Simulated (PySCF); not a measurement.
# SiCl4 (silicon tetrachloride) at 5 levels

We compute a comparison of 5 runs (HF/STO-3G, wB97X/pcseg-1, B3LYP/6-31G*, CAM-B3LYP/6-31+G*, MP2/def2-SVPD) of SiCl4 (silicon tetrachloride). Input form: a Python script.

Program for the calculation: PySCF 2.14.0.

**Experimental background.**

Silicon tetrachloride is a tetrahedral molecule, described here mainly in the gas phase by values compiled in reference works, which serve for orientation rather than as fine tests. The Si–Cl bond length is 202.0 pm [5].

Photoelectron spectroscopy of the valence shell gives an adiabatic ionisation energy of 11.79 ± 0.01 eV for the 1t₁ orbital [1]. The vertical value for the same orbital is 12.12 ± 0.02 eV [1], which is 0.33 eV higher, so the two should not be interchanged in a comparison. Further vertical energies include 13.03 ± 0.03 eV for 3t₂, 15.27 ± 0.01 eV for 2t₂ and 18.10 ± 0.02 eV for 2a₁ [1].

In the core region, the Si 2p binding energy of the gas is 110.3 eV, also from photoelectron spectroscopy [7]. Spin–orbit coupling, absent from a scalar-relativistic calculation, places 2p₃/₂ roughly 0.2 eV below the weighted mean of the Si 2p level and 2p₁/₂ roughly 0.4 eV above it.

The compiled vibrational frequencies, which probably come from Raman spectra of the liquid, are 150 cm⁻¹ for the doubly degenerate bend, 221 cm⁻¹ for the triply degenerate bend and 424 cm⁻¹ for the symmetric stretch [8]. For the triply degenerate stretch the same compilation gives 608 cm⁻¹ [8], an older value that is low beside the usual gas-phase one near 620 cm⁻¹.

The enthalpy of formation of the gas from the elements is tabulated as −657.0 kJ/mol [2] and as −662.75 kJ/mol [3], a difference of 5.75 kJ/mol. An older compiled value at 298.15 K, −150 ± 1 kcal/mol [4], is about 30 to 35 kJ/mol less negative than these, well outside its stated uncertainty, and is doubtful.

The tabulated mean Si–Cl bond energy is 381 kJ/mol [6], which is low beside the mean of roughly 400 kJ/mol that follows from the first two formation enthalpies above. It is also well below the energy needed to remove the first chlorine atom from SiCl₄ and is not to be compared with a calculated first dissociation energy.

Sources

[1] a printed reference work, on photoelectron ionization energies of small inorganic molecules
[2] a printed reference work, on standard thermodynamic data of inorganic and organic substances
[3] a printed reference work, on thermochemical and exergy tables of inorganic chemicals
[4] a printed reference work, on thermodynamic tables of gaseous halides and elements
[5] a printed reference work, on bond lengths and angles of period 3 molecules
[6] a printed reference work, on properties and production of silicon halides
[7] a printed reference work, on core-level binding energies from photoelectron spectroscopy
[8] a printed reference work, on molecular constants of gaseous chlorine compounds

The runs below aren't set against these values.

### 1 The molecule

The species is SiCl4 (5 atoms), meant as a singlet with charge 0. SMILES: `Cl[Si](Cl)(Cl)Cl`. The shape is that of a PBE0-D4/def2-TZVP optimisation.

Bond lengths: Cl1–Si2 2.021 Å, Si2–Cl3 2.022 Å, Si2–Cl4 2.022 Å, Si2–Cl5 2.021 Å. Angles: Cl1–Si2–Cl3 109.5°, Cl1–Si2–Cl4 109.5°, Cl1–Si2–Cl5 109.5°, Cl3–Si2–Cl4 109.5°, Cl3–Si2–Cl5 109.5°, Cl4–Si2–Cl5 109.5°.

### 2 Energy and forces at HF/STO-3G (run 1)

The input, input.py:

```python
from pyscf import gto

mol = gto.M(
    atom=[
    ('Cl', (-0.962600, -0.087600, 1.762300)),
    ('Si', (0.010000, -0.014700, -0.008300)),
    ('Cl', (1.655400, -1.185900, 0.078100)),
    ('Cl', (-1.212100, -0.676900, -1.476100)),
    ('Cl', (0.559300, 1.891400, -0.397500)),
],
    charge=0,
    verbose=4,
    basis='sto-3g',
    max_memory=1860,
)

hf = mol.RHF()
hf.conv_tol = 1e-10
hf.kernel()
if not hf.converged:
    hf = hf.newton().run(hf.mo_coeff, hf.mo_occ)

e_tot = hf.e_tot
print(f'total energy: {e_tot:.8f} hartree')
grad = hf.nuc_grad_method().kernel()
dip = hf.dip_moment()
pop, q = hf.mulliken_pop()
```

Started as:

```bash
$ OMP_NUM_THREADS=1 python input.py
```

The log of the run:

```text
PySCF version 2.14.0

[INPUT] num. atoms = 5
[INPUT] num. electrons = 82
[INPUT] charge = 0
[INPUT] spin (= nelec alpha-beta = 2S) = 0
[INPUT] symmetry False subgroup None
[INPUT] Mole.unit = angstrom
[INPUT] Symbol           X                Y                Z      unit          X                Y                Z       unit  Magmom
[INPUT]  1 Cl    -0.962600000000  -0.087600000000   1.762300000000 AA   -1.819050367506  -0.165540008512   3.330264349321 Bohr   0.0
[INPUT]  2 Si     0.010000000000  -0.014700000000  -0.008300000000 AA    0.018897261246  -0.027778974031  -0.015684726834 Bohr   0.0
[INPUT]  3 Cl     1.655400000000  -1.185900000000   0.078100000000 AA    3.128252626605  -2.241026211122   0.147587610329 Bohr   0.0
[INPUT]  4 Cl    -1.212100000000  -0.676900000000  -1.476100000000 AA   -2.290537035585  -1.279155613718  -2.789424732470 Bohr   0.0
[INPUT]  5 Cl     0.559300000000   1.891400000000  -0.397500000000 AA    1.056923821469   3.574227992002  -0.751166134515 Bohr   0.0

[... 42 lines left out ...]
converged SCF energy = -2104.12191414781
total energy: -2104.12191415 hartree
[... 11 lines left out ...]
Dipole moment(X, Y, Z, Debye): -0.00001,  0.00046,  0.00002
[... 12 lines left out ...]
pop of  1 Si 3s           1.12281
pop of  1 Si 2px          1.96192
pop of  1 Si 2py          1.96192
pop of  1 Si 2pz          1.96192
pop of  1 Si 3px          0.62451
pop of  1 Si 3py          0.62450
pop of  1 Si 3pz          0.62450
pop of  2 Cl 1s           1.99997
pop of  2 Cl 2s           1.99902
pop of  2 Cl 3s           1.98483
pop of  2 Cl 2px          1.99316
pop of  2 Cl 2py          1.99621
pop of  2 Cl 2pz          1.99933
pop of  2 Cl 3px          1.58142
pop of  2 Cl 3py          1.76886
pop of  2 Cl 3pz          1.96033
pop of  3 Cl 1s           1.99997
pop of  3 Cl 2s           1.99902
pop of  3 Cl 3s           1.98483
pop of  3 Cl 2px          1.99593
pop of  3 Cl 2py          1.99834
pop of  3 Cl 2pz          1.99442
pop of  3 Cl 3px          1.75176
pop of  3 Cl 3py          1.89983
pop of  3 Cl 3pz          1.65902
pop of  4 Cl 1s           1.99997
pop of  4 Cl 2s           1.99902
pop of  4 Cl 3s           1.98483
pop of  4 Cl 2px          1.99865
pop of  4 Cl 2py          1.99104
pop of  4 Cl 2pz          1.99900
pop of  4 Cl 3px          1.91903
pop of  4 Cl 3py          1.45146
pop of  4 Cl 3pz          1.94011
 ** Mulliken atomic charges  **
charge of    0Cl =     -0.28312
charge of    1Si =      1.13248
charge of    2Cl =     -0.28312
charge of    3Cl =     -0.28312
charge of    4Cl =     -0.28311
```

It took 6.9 s on 1 thread of Intel Xeon at 2.50GHz (Skylake/Cascade Lake), shared host; peak memory 0.12 GiB.

### 3 Energy and gradient at wB97X/pcseg-1 (run 2)

The input, input.py:

```python
import pyscf.grad
from pyscf import gto, dft

mol = gto.M(
    atom='''
Cl  -0.962600  -0.087600   1.762300
Si   0.010000  -0.014700  -0.008300
Cl   1.655400  -1.185900   0.078100
Cl  -1.212100  -0.676900  -1.476100
Cl   0.559300   1.891400  -0.397500
''',
    charge=0,
    spin=0,
    basis='pcseg-1',
    verbose=4,
    max_memory=1860,
)

calc0 = dft.RKS(mol)
calc0.xc = 'wb97x'
calc0.conv_tol = 1e-10
calc0.grids.level = 5
calc0.kernel()
if not calc0.converged:
    calc0 = calc0.newton().run(calc0.mo_coeff, calc0.mo_occ)

energy = calc0.e_tot
print('E(%s) = %.9f' % ('WB97X', energy))
grad = calc0.Gradients().kernel()
calc0.analyze()
```

Started as:

```bash
$ OMP_NUM_THREADS=1 python input.py
```

The log of the run:

```text
PySCF version 2.14.0

[INPUT] num. atoms = 5
[INPUT] num. electrons = 82
[INPUT] charge = 0
[INPUT] spin (= nelec alpha-beta = 2S) = 0
[INPUT] symmetry False subgroup None
[INPUT] Mole.unit = angstrom
[INPUT] Symbol           X                Y                Z      unit          X                Y                Z       unit  Magmom
[INPUT]  1 Cl    -0.962600000000  -0.087600000000   1.762300000000 AA   -1.819050367506  -0.165540008512   3.330264349321 Bohr   0.0
[INPUT]  2 Si     0.010000000000  -0.014700000000  -0.008300000000 AA    0.018897261246  -0.027778974031  -0.015684726834 Bohr   0.0
[INPUT]  3 Cl     1.655400000000  -1.185900000000   0.078100000000 AA    3.128252626605  -2.241026211122   0.147587610329 Bohr   0.0
[INPUT]  4 Cl    -1.212100000000  -0.676900000000  -1.476100000000 AA   -2.290537035585  -1.279155613718  -2.789424732470 Bohr   0.0
[INPUT]  5 Cl     0.559300000000   1.891400000000  -0.397500000000 AA    1.056923821469   3.574227992002  -0.751166134515 Bohr   0.0

[... 77 lines left out ...]
DFT Exchange-Correlation Energy =     -134.064213055688157
[... 10 lines left out ...]
MO #9   energy= -9.57144292184198  occ= 2
[... 8 lines left out ...]
MO #18  energy= -7.32940863773882  occ= 2
[... 8 lines left out ...]
MO #27  energy= -0.985945100025344 occ= 2
[... 8 lines left out ...]
MO #36  energy= -0.481436926634668 occ= 2
[... 8 lines left out ...]
MO #45  energy= 0.100977017585985  occ= 0
[... 8 lines left out ...]
MO #54  energy= 0.411172175794809  occ= 0
[... 8 lines left out ...]
MO #63  energy= 0.517570760749083  occ= 0
[... 8 lines left out ...]
MO #72  energy= 0.788551622607453  occ= 0
[... 8 lines left out ...]
MO #81  energy= 0.886795175190627  occ= 0
[... 8 lines left out ...]
MO #90  energy= 1.32678115830694   occ= 0
[... 59 lines left out ...]
pop of  3 Cl 4s           0.00321
pop of  3 Cl 2px          1.99995
pop of  3 Cl 2py          1.99996
pop of  3 Cl 2pz          1.99995
pop of  3 Cl 3px          1.77370
pop of  3 Cl 3py          1.87889
pop of  3 Cl 3pz          1.70781
pop of  3 Cl 4px          0.00326
pop of  3 Cl 4py          0.00267
pop of  3 Cl 4pz          0.00363
pop of  3 Cl 3dxy         0.00238
pop of  3 Cl 3dyz         0.00331
pop of  3 Cl 3dz^2        0.00335
pop of  3 Cl 3dxz         0.00707
pop of  3 Cl 3dx2-y2      0.00191
pop of  4 Cl 1s           2.00000
pop of  4 Cl 2s           1.99988
pop of  4 Cl 3s           1.84548
pop of  4 Cl 4s           0.00321
pop of  4 Cl 2px          1.99996
pop of  4 Cl 2py          1.99994
pop of  4 Cl 2pz          1.99996
pop of  4 Cl 3px          1.89253
pop of  4 Cl 3py          1.56035
pop of  4 Cl 3pz          1.90751
pop of  4 Cl 4px          0.00259
pop of  4 Cl 4py          0.00446
pop of  4 Cl 4pz          0.00251
pop of  4 Cl 3dxy         0.00450
pop of  4 Cl 3dyz         0.00370
pop of  4 Cl 3dz^2        0.00265
pop of  4 Cl 3dxz         0.00044
pop of  4 Cl 3dx2-y2      0.00673
 ** Mulliken atomic charges  **
charge of    0Cl =     -0.23641
charge of    1Si =      0.94570
charge of    2Cl =     -0.23644
charge of    3Cl =     -0.23643
charge of    4Cl =     -0.23641
Dipole moment(X, Y, Z, Debye): -0.00011,  0.00034,  0.00016
```

It took 2.9 min on 1 thread of Intel Xeon at 2.50GHz (Skylake/Cascade Lake), shared host; peak memory 0.88 GiB.

### 4 Energy and forces at B3LYP/6-31G(d) (Cartesian functions) (run 3)

The input, job.py:

```python
# Cl[Si](Cl)(Cl)Cl
import pyscf.grad
from pyscf import gto, dft

mol = gto.M(
    atom='''
Cl  -0.962600  -0.087600   1.762300
Si   0.010000  -0.014700  -0.008300
Cl   1.655400  -1.185900   0.078100
Cl  -1.212100  -0.676900  -1.476100
Cl   0.559300   1.891400  -0.397500
''',
    cart=True,
    basis='6-31g*',
    verbose=3,
    spin=0,
    charge=0,
    max_memory=1860,
)

mf = dft.RKS(mol)
mf.xc = 'b3lyp'
mf.conv_tol = 1e-10
mf.grids.level = 5
mf.kernel()
if not mf.converged:
    mf = mf.newton().run(mf.mo_coeff, mf.mo_occ)

energy = mf.e_tot
print('E = %.10f Eh' % energy)
grad = mf.Gradients().kernel()
mf.analyze()
```

Started as:

```bash
$ OMP_NUM_THREADS=1 python job.py
```

The log of the run:

```text
converged SCF energy = -2130.471736732
[... 16 lines left out ...]
MO #7   energy= -9.49373493941537  occ= 2
[... 7 lines left out ...]
MO #15  energy= -7.24853157049977  occ= 2
[... 7 lines left out ...]
MO #23  energy= -3.78754735792917  occ= 2
[... 7 lines left out ...]
MO #31  energy= -0.459868767561938 occ= 2
[... 7 lines left out ...]
MO #39  energy= -0.34236443758354  occ= 2
[... 7 lines left out ...]
MO #47  energy= 0.194792163525353  occ= 0
[... 7 lines left out ...]
MO #55  energy= 0.388845288710082  occ= 0
[... 7 lines left out ...]
MO #63  energy= 0.506402230224918  occ= 0
[... 7 lines left out ...]
MO #71  energy= 0.819975518541149  occ= 0
[... 7 lines left out ...]
MO #79  energy= 0.849986735842407  occ= 0
[... 7 lines left out ...]
MO #87  energy= 1.10526409580673   occ= 0
[... 7 lines left out ...]
MO #95  energy= 4.27872673854878   occ= 0
[... 6 lines left out ...]
Dipole moment(X, Y, Z, Debye): -0.00010,  0.00034,  0.00014
```

Run time: 85 s. Hardware: 1 thread of Intel Xeon at 2.50GHz (Skylake/Cascade Lake), shared host; peak memory 0.93 GiB.

Run 4 isn't shown in full; the table further down has it.

### 5 Energy and gradient at MP2/def2-SVPD (run 5)

The input, run.py:

```python
# Cl[Si](Cl)(Cl)Cl
from pyscf import gto, mp

mol = gto.M(
    atom='''
Cl    -1.819050    -0.165540     3.330264
Si     0.018897    -0.027779    -0.015685
Cl     3.128253    -2.241026     0.147588
Cl    -2.290537    -1.279156    -2.789425
Cl     1.056924     3.574228    -0.751166
''',
    verbose=4,
    max_memory=1860,
    charge=0,
    unit='bohr',
    basis='def2-svpd',
)

mf = mol.RHF()
mf.conv_tol = 1e-10
mf.kernel()
if not mf.converged:
    mf = mf.newton().run(mf.mo_coeff, mf.mo_occ)

pt = mp.MP2(mf, frozen=25).run()
e_tot = pt.e_tot
print('E(%s) = %.9f' % ('MP2', e_tot))
grad = pt.nuc_grad_method().kernel()
mf.analyze()
```

Started as:

```bash
$ OMP_NUM_THREADS=1 python run.py
```

The log of the run:

```text
PySCF version 2.14.0

[INPUT] num. atoms = 5
[INPUT] num. electrons = 82
[INPUT] charge = 0
[INPUT] spin (= nelec alpha-beta = 2S) = 0
[INPUT] symmetry False subgroup None
[INPUT] Mole.unit = bohr
[INPUT] Symbol           X                Y                Z      unit          X                Y                Z       unit  Magmom
[INPUT]  1 Cl    -0.962599805524  -0.087599995496   1.762299815147 AA   -1.819050000000  -0.165540000000   3.330264000000 Bohr   0.0
[INPUT]  2 Si     0.009999861755  -0.014700013742  -0.008300144553 AA    0.018897000000  -0.027779000000  -0.015685000000 Bohr   0.0
[INPUT]  3 Cl     1.655400197592  -1.185899888279   0.078100206205 AA    3.128253000000  -2.241026000000   0.147588000000 Bohr   0.0
[INPUT]  4 Cl    -1.212099981169  -0.676900204412  -1.476100141571 AA   -2.290537000000  -1.279156000000  -2.789425000000 Bohr   0.0
[INPUT]  5 Cl     0.559300094474   1.891400004232  -0.397499928818 AA    1.056924000000   3.574228000000  -0.751166000000 Bohr   0.0

[... 68 lines left out ...]
DFT Exchange-Correlation Energy =     -130.737437097780912
[... 13 lines left out ...]
MO #12  energy= -8.07181276742193  occ= 2
[... 11 lines left out ...]
MO #24  energy= -4.40533369924089  occ= 2
[... 11 lines left out ...]
MO #36  energy= -0.508845096999876 occ= 2
[... 11 lines left out ...]
MO #48  energy= 0.127598458182356  occ= 0
[... 11 lines left out ...]
MO #60  energy= 0.242251339960417  occ= 0
[... 11 lines left out ...]
MO #72  energy= 0.391620511848316  occ= 0
[... 11 lines left out ...]
MO #84  energy= 0.507154579864061  occ= 0
[... 11 lines left out ...]
MO #96  energy= 0.892926792482364  occ= 0
[... 11 lines left out ...]
MO #108 energy= 1.21630058155582   occ= 0
[... 11 lines left out ...]
MO #120 energy= 1.3743262259932    occ= 0
[... 11 lines left out ...]
MO #132 energy= 1.86701900581119   occ= 0
[... 101 lines left out ...]
pop of  3 Cl 3dx2-y2      0.00281
pop of  3 Cl 4dxy         0.00065
pop of  3 Cl 4dyz         0.00090
pop of  3 Cl 4dz^2        0.00108
pop of  3 Cl 4dxz         0.00096
pop of  3 Cl 4dx2-y2      0.00071
pop of  4 Cl 1s           2.00000
pop of  4 Cl 2s           1.99998
pop of  4 Cl 3s           1.84331
pop of  4 Cl 4s           0.00246
pop of  4 Cl 5s           0.00091
pop of  4 Cl 2px          1.99999
pop of  4 Cl 2py          1.99998
pop of  4 Cl 2pz          1.99999
pop of  4 Cl 3px          1.89876
pop of  4 Cl 3py          1.58008
pop of  4 Cl 3pz          1.91313
pop of  4 Cl 4px          0.00234
pop of  4 Cl 4py          0.00202
pop of  4 Cl 4pz          0.00235
pop of  4 Cl 5px          0.00140
pop of  4 Cl 5py          0.00122
pop of  4 Cl 5pz          0.00141
pop of  4 Cl 3dxy         0.00638
pop of  4 Cl 3dyz         0.00539
pop of  4 Cl 3dz^2        0.00387
pop of  4 Cl 3dxz         0.00068
pop of  4 Cl 3dx2-y2      0.00971
pop of  4 Cl 4dxy         0.00115
pop of  4 Cl 4dyz         0.00123
pop of  4 Cl 4dz^2        0.00052
pop of  4 Cl 4dxz         0.00027
pop of  4 Cl 4dx2-y2      0.00111
 ** Mulliken atomic charges  **
charge of    0Cl =     -0.27967
charge of    1Si =      1.11871
charge of    2Cl =     -0.27969
charge of    3Cl =     -0.27969
charge of    4Cl =     -0.27967
Dipole moment(X, Y, Z, Debye): -0.00010,  0.00033,  0.00014
```

Wall time 1.8 min (1 thread of Intel Xeon at 2.50GHz (Skylake/Cascade Lake), shared host); peak memory 1.9 GiB.

### 6 All runs side by side

| run | level | integration grid | Cartesian functions | energy (Eh) | dipole moment (D) of the reference | HOMO energy (eV) | LUMO energy (eV) | wall time |
| --- | --- | --- | --- | --- | --- | --- | --- | --- |
| 1 | HF/STO-3G | – | no | -2104.121914 | 0.00 | -12.11 | 5.06 | 6.9 s |
| 2 | wB97X/pcseg-1 | 5 | no | -2130.393917 | 0.00 | -12.23 | 1.37 | 2.9 min |
| 3 | B3LYP/6-31G* (Cartesian functions) | 5 | yes | -2130.471737 | 0.00 | -9.32 | -0.97 | 85 s |
| 4 | CAM-B3LYP/6-31+G* (spherical functions) | 5 | no | -2130.449658 | 0.00 | -11.05 | -0.11 | 4.7 min |
| 5 | MP2/def2-SVPD | – | no | -2127.163245 | 0.00 | -12.98 | 1.66 | 1.8 min |

### 7 Results

| quantity | value |
| --- | --- |
| run 5: total energy | -2127.16325 Eh |
| run 5: dipole moment (Hartree–Fock density) | 0.00 D |
| run 5: HOMO energy (Hartree–Fock orbitals) | -12.98 eV |
| run 5: LUMO energy (Hartree–Fock orbitals) | 1.66 eV |
| run 5: HOMO–LUMO gap (Hartree–Fock orbitals) | 14.64 eV |
| run 5: correlation energy (25 core orbitals frozen) | -669.9 mEh |
| run 5: largest force on an atom | 0.624 eV/Å |

**Reading.** Over runs 1, 2, 3, 4 the HOMO–LUMO gap runs from 8.35 eV (B3LYP/6-31G*) to 17.17 eV (HF/STO-3G). The two ends differ in method and basis. Totals of different functionals can't be ranked against each other. In run 1 the basis is minimal, so the values are rough. All runs together took 11 min, the longest 4.7 min.
